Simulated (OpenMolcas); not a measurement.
# quartet SiH, step by step, part 2 of 2

OpenMolcas 26.06. The steps go on from the part before.

**5. The energy at SC-NEVPT2(3,3)/6-311G (run 4)**

step4.input

```
* HSi NEVPT2
&GATEWAY
BasLib=$CurrDir
Coord
2
angstrom
Si       0.000000       0.000000      -0.007580
H        0.000000       0.000000       1.524140
Basis=6-311G
Group=NoSym
&SEWARD
&RASSCF
FileOrb=$CurrDir/step2.RasOrb
Spin=4
Nactel=3 0 0
Inactive=6
Ras2=3
OrbListing=Nothing
OrbAppear=Compact
&CASPT2
SC-NEVPT2
Frozen=5
```

The basis set 6-311G is read from a file made from the Basis Set Exchange's data (not shown).

The run is started by

```bash
$ export MOLCAS_MEM=1860
$ pymolcas step4.input > step4.log
```

Output:

```text
--- Start Module: gateway ---

                                              &GATEWAY

                       available to each process: 1.9 GB of memory, 1 thread

 Basis Set     1 Label: SI.6-311G
 Basis set is read from library:.
 basistype.tbl is not found

 Basis Set     2 Label: H.6-311G
 Basis set is read from library:.
 basistype.tbl is not found

++    Symmetry information:
      ---------------------

                    Character Table for C1

                             E
                    a        1  x, y, xy, Rz, z, xz, Ry, yz, Rx, I
--

++    Basis set information:
      ----------------------

      Basis set label: SI.6-311G.........

      Electronic valence basis set:
      ------------------
      Associated Effective Charge  14.000000 au
      Associated Actual Charge     14.000000 au
      Nuclear Model: Point charge

      Shell  nPrim  nBasis  Cartesian Spherical Contaminant
         s      12       6        X
         p       9       5        X

      Basis set label: H.6-311G.........

      Electronic valence basis set:
      ------------------
      Associated Effective Charge   1.000000 au
      Associated Actual Charge      1.000000 au
      Nuclear Model: Point charge

      Shell  nPrim  nBasis  Cartesian Spherical Contaminant
         s       5       3        X
--

++    Molecular structure info:
      -------------------------

                    ************************************************
                    **** Cartesian Coordinates / bohr, angstrom ****
                    ************************************************

     Center  Label                x              y              z                     x              y              z
        1      SI1              0.000000       0.000000      -0.014324              0.000000       0.000000      -0.007580
        2      H2               0.000000       0.000000       2.880207              0.000000       0.000000       1.524140
--

            Nuclear Potential Energy              4.83670707 au

--- Stop Module: gateway /rc=_RC_ALL_IS_WELL_ ---

--- Start Module: seward ---

                                              &SEWARD

                       available to each process: 1.9 GB of memory, 1 thread

               SEWARD will generate:
                  Multipole Moment integrals up to order  2
                  Kinetic Energy integrals
                  Nuclear Attraction integrals (point charge)
                  One-Electron Hamiltonian integrals
                  Velocity integrals
                  Orbital angular momentum around (  0.0000   0.0000   0.0863 )
                  Velocity quadrupole around (  0.0000   0.0000   0.0863 )
                  Two-Electron Repulsion integrals

                   Integrals are discarded if absolute value <: 1.00E-14
                   Integral cutoff threshold is set to       <: 1.00E-16

            Nuclear Potential Energy              4.83670707 au

      Basis set specifications :
      Symmetry species         a
      Basis functions           24

--- Stop Module: seward /rc=_RC_ALL_IS_WELL_ ---

--- Start Module: rasscf ---

                                              &RASSCF

                       available to each process: 1.9 GB of memory, 1 thread

      Header of the ONEINT file:
      --------------------------

      OrdInt status: non-squared

      Cartesian coordinates in angstrom:
      -----------------------------------------------------
      No.  Label        X            Y            Z
      -----------------------------------------------------
       1   SI1        0.00000000   0.00000000  -0.00758000
       2   H2         0.00000000   0.00000000   1.52414000
      -----------------------------------------------------
      Nuclear repulsion energy =    4.83670707

++    Wave function specifications:
      -----------------------------

      Number of closed shell electrons          12
      Number of electrons in active shells       3
      Max number of holes in RAS1 space          0
      Max nr of electrons in RAS3 space          0
      Number of inactive orbitals                6
      Number of active orbitals                  3
      Number of secondary orbitals              15
      Spin quantum number                      1.5
      State symmetry                             1
--

++    Orbital specifications:
      -----------------------

      Symmetry species                           1
                                                 a
      Frozen orbitals                            0
      Inactive orbitals                          6
      Active orbitals                            3
      RAS1 orbitals                              0
      RAS2 orbitals                              3
      RAS3 orbitals                              0
      Secondary orbitals                        15
      Deleted orbitals                           0
      Number of basis functions                 24
--

++    CI expansion specifications:
      ----------------------------

      Number of CSFs                             1
      Number of determinants                     1
      Number of root(s) required                 1
      Root chosen for geometry opt.              1
      CI root used                               1

      highest root included in the CI            1
      max. size of the explicit Hamiltonian      1
--

++    Optimization specifications:
      ----------------------------

      RASSCF algorithm: Conventional
      Maximum number of macro iterations       200
      Maximum number of SX iterations          100
      Threshold for RASSCF energy            1.000E-08
      Threshold for max MO rotation          1.000E-01
      Threshold for max BLB element          1.000E-04
      Level shift parameter                  5.000E-01
      Make Quasi-Newton update
--

      The MO-coefficients are taken from the file:
      step2.RasOrb
      Title: RASSCF average (pseudo-natural) orbitals

      Total molecular charge    0.00

      ************************************************************************************************************************
      *                                            Wave function control section                                             *
      ************************************************************************************************************************

                                         RASSCF iterations: Energy and convergence statistics
                                         ----------------------------------------------------

          iter iter root      energy       change     param      element    value   shift minimum  type update hh:mm:ss
 Nr of preliminary CI iterations:   1
        1   1    3    1  -289.38330882    0.00E+00  -2.50E-06    6  11 1 -3.82E-06   0.25   0.00    SX    NO    0:00:00
        2   1    2    1  -289.38330882   -3.18E-11  -1.30E-06    6  11 1 -1.95E-06   0.25   0.00    SX    NO    0:00:00
        3   1    2    1  -289.38330882   -8.64E-12  -6.94E-07    6  11 1 -9.95E-07   0.25   0.00    SX    NO    0:00:00
        4   1    2    1  -289.38330882   -2.44E-12  -3.82E-07    6  11 1 -5.09E-07   0.25   0.00    SX    NO    0:00:00
      Convergence after  4 iterations
        5   1    2    1  -289.38330882   -1.14E-12  -3.82E-07    6  11 1 -2.60E-07   0.25   0.00    SX    NO    0:00:00

      ************************************************************************************************************************
                                                      Wave function printout:
                       occupation of active orbitals, and spin coupling of open shells (u,d: Spin up or down)
      ************************************************************************************************************************

      Note: transformation to natural orbitals
      has been made, which may change the order of the CSFs.

      printout of CI-coefficients larger than  0.05 for root  1
      energy=    -289.383309
      conf/sym  111     Coeff  Weight
             1  uuu   1.00000 1.00000

      Natural orbitals and occupation numbers for root  1
      sym 1:   1.000000   1.000000   1.000000

      ************************************************************************************************************************
      *                                                    Final results                                                     *
      ************************************************************************************************************************

++    Final optimization conditions:
      ------------------------------

      Average CI energy                            -289.38330882
      RASSCF energy for state  1                   -289.38330882
      Super-CI energy                                -0.00000000
      RASSCF energy change                           -0.00000000
      Max change in MO coefficients               6.063E-07
      Max non-diagonal density matrix element    -3.816E-07
      Maximum BLB matrix element                 -2.603E-07
      (orbital pair   6,  11 in symmetry   1)
      Norm of electronic gradient            4.289E-07
--

      Final state energy(ies):
      ------------------------

::    RASSCF root number  1 Total energy:   -289.38330882
      Von Neumann Entropy (Root   1) =  1.50000

      Mulliken population analysis for root number:  1
      -----------------------------------------------

++    Molecular charges:
      ------------------

      Mulliken charges per centre
      ---------------------------

                SI1     H2
      Total   13.9807  1.0193

      N-E      0.0193 -0.0193

      Total electronic charge=   15.000000

      Total            charge=   -0.000000
--

      Expectation values of various properties for root number:  1
      -----------------------------------------------------------

++    Molecular properties:
      ---------------------

      Charge (e):
                      =   -0.0000
      Dipole Moment (debye):
      Origin of the operator (angstrom)=    0.0000    0.0000    0.0457
                   X=  3.7689E-08               Y=  3.3388E-08               Z= -5.5206E-01           Total=  5.5206E-01
      Quadrupole Moment (debye*angstrom):
      Origin of the operator (angstrom)=    0.0000    0.0000    0.0457
                  XX= -1.6018E+01              XY= -2.3658E-09              XZ=  2.0065E-07              YY= -1.6018E+01
                  YZ= -4.2533E-08              ZZ= -1.3560E+01
      In traceless form (debye*angstrom)
                  XX= -1.2292E+00              XY= -3.5487E-09              XZ=  3.0098E-07              YY= -1.2292E+00
                  YZ= -6.3800E-08              ZZ=  2.4585E+00
--

      Mulliken spin population analysis for root number:  1
      ---------------------------------------------------

++    Molecular charges:
      ------------------

      Mulliken spin population per centre
      ---------------------------

                SI1     H2
      Total    2.8581  0.1419

      Total electronic spin=    3.000000
--

      Average orbitals are written to the RASORB file
      Natural orbitals for root   1 are written to the RASORB.1 file
      Spin density orbitals for root   1 are written to the SPDORB.1 file

--- Stop Module: rasscf /rc=_RC_ALL_IS_WELL_ ---

--- Start Module: caspt2 ---

                                              &CASPT2

                       available to each process: 1.9 GB of memory, 1 thread

 ###############################################################################
 ###    WARNING: User changed nr of frozen orbitals.                         ###
 ###############################################################################

++    Wave function specifications:
      -----------------------------

      Number of closed shell electrons           2
      Number of electrons in active shells       3
      Max number of holes in RAS1 space          0
      Max number of electrons in RAS3 space      0
      Number of inactive orbitals                1
      Number of active orbitals                  3
      Number of secondary orbitals              15
      Spin quantum number                      1.5
      State symmetry                             1
      Number of CSFs                             1
      Number of CASSCF root(s) available         1
      NEVPT2 state passed to geometry opt.       1
      A file JOBMIX will be created
      This is a high spin open shell RHF reference function
--

++    Orbital specifications:
      -----------------------

      Symmetry species                           1
                                                 a
      Frozen orbitals                            5
      Inactive orbitals                          1
      Active orbitals                            3
      Secondary orbitals                        15
      Deleted orbitals                           0
      Number of basis functions                 24
--

++    NEVPT2 specifications:
      ----------------------

      Type of calculation                        SS-NEVPT2
      Internal contraction for energies          partially and strongly contracted
                                                 (PC-NEVPT2 and SC-NEVPT2)
      Denominator threshold for SC-NEVPT2        1.00E-09
      Fock operator                              state-specific
      0th-order Hamiltonian                      DYALL
      IPEA shift                                 0.00
      Real shift                                 0.00
      Imaginary shift                            0.00
      The input orbitals will be transformed to quasi-canonical
--

--------------------------------------------------------------------------------
 Estimated memory requirements:
  POLY3 :                   250087
  RHS:                      252183
  SIGMA :                   252880
  PRPCTL:                        0
 Available workspace:    232491695

++ NEVPT2 computation for group   1

********************************************************************************
 Multi-State initialization phase begins for group   1
--------------------------------------------------------------------------------
********************************************************************************
 Compute H0 matrices for state    1
--------------------------------------------------------------------------------
--------------------------------------------------------------------------------
 H0 matrices have been computed.

********************************************************************************
  NEVPT2 EQUATION SOLUTION
--------------------------------------------------------------------------------
 ###############################################################################
 ###    Location: AixRd                                                      ###
 ###    File: LUCIEX                                                         ###
 ###    Premature abort while reading buffer from disk                       ###
 ###    End of file reached                                                  ###
 ###############################################################################

--- Stop Module: caspt2 /rc=-6 ---

.########################.
.# Non-zero return code #.
.########################.

    Timing: Wall=1.60 User=1.19 System=0.38
```

It took 1.9 s on 1 thread of Arm Neoverse V1, shared host; peak memory 0.37 GiB.

The run ended with an error.

**6. A single-point energy at MRCI(3,3)/6-311G (run 5)**

step5.inp

```
* HSi MRCI
>>> EXPORT MOLCAS_PRINT=2
&gateway
baslib=$CurrDir
coord
2
angstrom
Si       0.000000       0.000000      -0.007580
H        0.000000       0.000000       1.524140
basis=6-311G
group=NoSym
&seward
&rasscf
fileorb=$CurrDir/step2.RasOrb
spin=4
nactel=3 0 0
inactive=6
ras2=3
orblisting=Nothing
orbappear=Compact
&motra
lumorb
frozen=5
&guga
electrons=5
spin=4
inactive=1
active=3
ciall=1
&mrci
sdci
```

The basis set 6-311G is read from a file made from the Basis Set Exchange's data (not shown).

The run is started by

```bash
$ export MOLCAS_MEM=1860
$ pymolcas step5.inp > step5.log
```

Output, cut to the lines that bear on the results:

```text
--- Start Module: gateway ---
[...]
--- Stop Module: gateway /rc=_RC_ALL_IS_WELL_ ---
[...]
      Basis functions           24
[...]
      Number of active orbitals                  3
[...]
      Spin quantum number                      1.5
[...]
      Active orbitals                            3
[...]
      Number of CSFs                             1
[...]
      Number of root(s) required                 1
[...]
      Convergence after  4 iterations
[...]
      printout of CI-coefficients larger than  0.05 for root  1
      energy=    -289.383309
      conf/sym  111     Coeff  Weight
             1  uuu   1.00000 1.00000
      Natural orbitals and occupation numbers for root  1
      sym 1:   1.000000   1.000000   1.000000
      ************************************************************************************************************************
      *                                                    Final results                                                     *
[...]
::    RASSCF root number  1 Total energy:   -289.38330882
[...]
      Dipole Moment (debye):
      Origin of the operator (angstrom)=    0.0000    0.0000    0.0457
                   X=  3.7689E-08               Y=  3.3388E-08               Z= -5.5206E-01           Total=  5.5206E-01
      Quadrupole Moment (debye*angstrom):
[...]
      *** WARNING: Default frozen orbitals is overwritten by user input.
      *** Default values:   2
[...]
--- Start Module: guga ---
[...]
--- Stop Module: guga /rc=_RC_ALL_IS_WELL_ ---
--- Start Module: mrci ---
[...]
       (But an ACPF correction will be computed)
       USE THE DEFAULT ACPF G-VALUE GFAC=  0.40000000000000002
[...]
                      CI ENERGY:  -289.41817456
[...]
                ACPF CORRECTION:    -0.00075335
[...]
      Total electronic charge=   15.000000
      Total            charge=    0.000000
[...]
     ACPF CORRECTION:     -0.00075335
[...]
  CI State   1     Total energy:   -289.41817456     QDav:     -0.00127393     QACPF:     -0.00075335
[...]
--- Stop Module: mrci /rc=_RC_ALL_IS_WELL_ ---
[...]
```

Run time: 1.9 s. Hardware: 1 thread of Arm Neoverse V1, shared host; peak memory 0.37 GiB.

**7. Results**

What follows sums up all 2 parts.

```
                                                 quantity                value
                          run 1, UHF/6-311G: total energy        -289.38387 Eh
                         run 1, UHF/6-311G: dipole moment               0.54 D
    run 1, UHF/6-311G: HOMO energy (highest over α and β)             -8.69 eV
     run 1, UHF/6-311G: LUMO energy (lowest over α and β)             -0.60 eV
                                  run 1, UHF/6-311G: ⟨S²⟩                3.751
                  run 2, CASSCF(3,3)/6-311G: total energy        -289.38331 Eh
run 2, CASSCF(3,3)/6-311G: dipole moment (CASSCF density)               0.55 D
                  run 3, CASPT2(3,3)/6-311G: total energy        -289.40654 Eh
run 3, CASPT2(3,3)/6-311G: dipole moment (CASSCF density)               0.55 D
                    run 5, MRCI(3,3)/6-311G: total energy        -289.41817 Eh
  run 5, MRCI(3,3)/6-311G: dipole moment (CASSCF density)               0.55 D
                             run 4, SC-NEVPT2(3,3)/6-311G  no result (crashed)
```

What this shows: 1 of the 5 runs did not end normally.
